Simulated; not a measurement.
**KZnF3 (Pm-3m): seeking the equilibrium cell**

Aim: the volume at which the pressure of KZnF3 (Pm-3m) vanishes.

Method: DFT PBE, scalar-relativistic, plane waves, PAW.

### Step 1. The structure to begin with

It takes space group Pm-3m (No. 221, cubic). Conventional cell: a = 4.050 Å, b = 4.050 Å, c = 4.050 Å, α = 90.00°, β = 90.00°, γ = 90.00°. K (site symmetry m-3m) is surrounded by 12 F at 2.86 Å. Zn (site symmetry m-3m) has 6 F at 2.02 Å as nearest neighbours. F (site symmetry 4/mmm) has 2 Zn at 2.02 Å and 4 K at 2.86 Å as nearest neighbours.

Coordinates:

```
CELL_PARAMETERS angstrom
4.05000 0.00000 0.00000
0.00000 4.05000 0.00000
0.00000 0.00000 4.05000
ATOMIC_POSITIONS crystal
K 0.00000 0.00000 0.00000
Zn 0.50000 0.50000 0.50000
F 0.50000 0.50000 0.00000
F 0.00000 0.50000 0.50000
F 0.50000 0.00000 0.50000
```

### Step 2. First run, at the start cell

File input.yaml:

```yaml
crystal:
  lattice:
    - [4.05, 0.0, 0.0]
    - [0.0, 4.05, 0.0]
    - [0.0, 0.0, 4.05]
  atoms:
    - { symbol: K, position: [0.0, 0.0, 0.0] }
    - { symbol: Zn, position: [0.5, 0.5, 0.5] }
    - { symbol: F, position: [0.5, 0.5, 0.0] }
    - { symbol: F, position: [0.0, 0.5, 0.5] }
    - { symbol: F, position: [0.5, 0.0, 0.5] }
basis:
  ecutwfc: 420
  ecutrho_ratio: 4
kpoints:
  mp_grid: { grid: [6, 6, 6] }
hamiltonian:
  xc: pbe
  pseudopotentials: { kind: paw, frozen_core: stored }
scf:
  occupations: { method: gaussian, width: 0.05 }
output:
  forces: true
  stress: true
  eigenvalues: true
```

Command:

```sh
> dft run input.yaml --threads 1 --pin off --max-ram 2560MiB --backend cpu --events-out ev --progress --plain --runs-dir out
```

The runs that follow: Next volume, run 2; A new volume, run 3.

**Question.** What will these runs give? Wanted: volume; pressure; conventional cell; gap on the mesh.

**Answer**, as computed:

```
         quantity                                                                      value
           volume                                                             14.064 Å³/atom
         pressure                                                                   0.00 GPa
conventional cell  a = 4.128 Å, b = 4.128 Å, c = 4.128 Å, α = 90.00°, β = 90.00°, γ = 90.00°
  gap on the mesh                                                                    3.71 eV
```

In words: The volume went from 13.29 to 14.06 Å³/atom (+5.9 %), where 0.00 GPa is left. Measured lattice constant a of KZnF3: 4.055 Å (a printed reference work, monograph). This calculation gives 4.128 Å (+1.8 %). The calculation has no thermal expansion or zero-point motion.

These are semilocal Kohn-Sham gaps, which aren't the measured quantity. Such gaps usually fall short of the measured ones.

**Sources of the measured values.**

A printed reference work, monograph reports, for a bulk crystal of KZnF3: lattice constant a 4.055 Å.

Timing: 3 timed runs behind this (PBE single point; inputs of 5 atoms) needed 4.2 to 4.8 s of wall time each, on one thread of AMD EPYC (Zen 3). The hosts were shared, so the times are rough. The program was a development build.
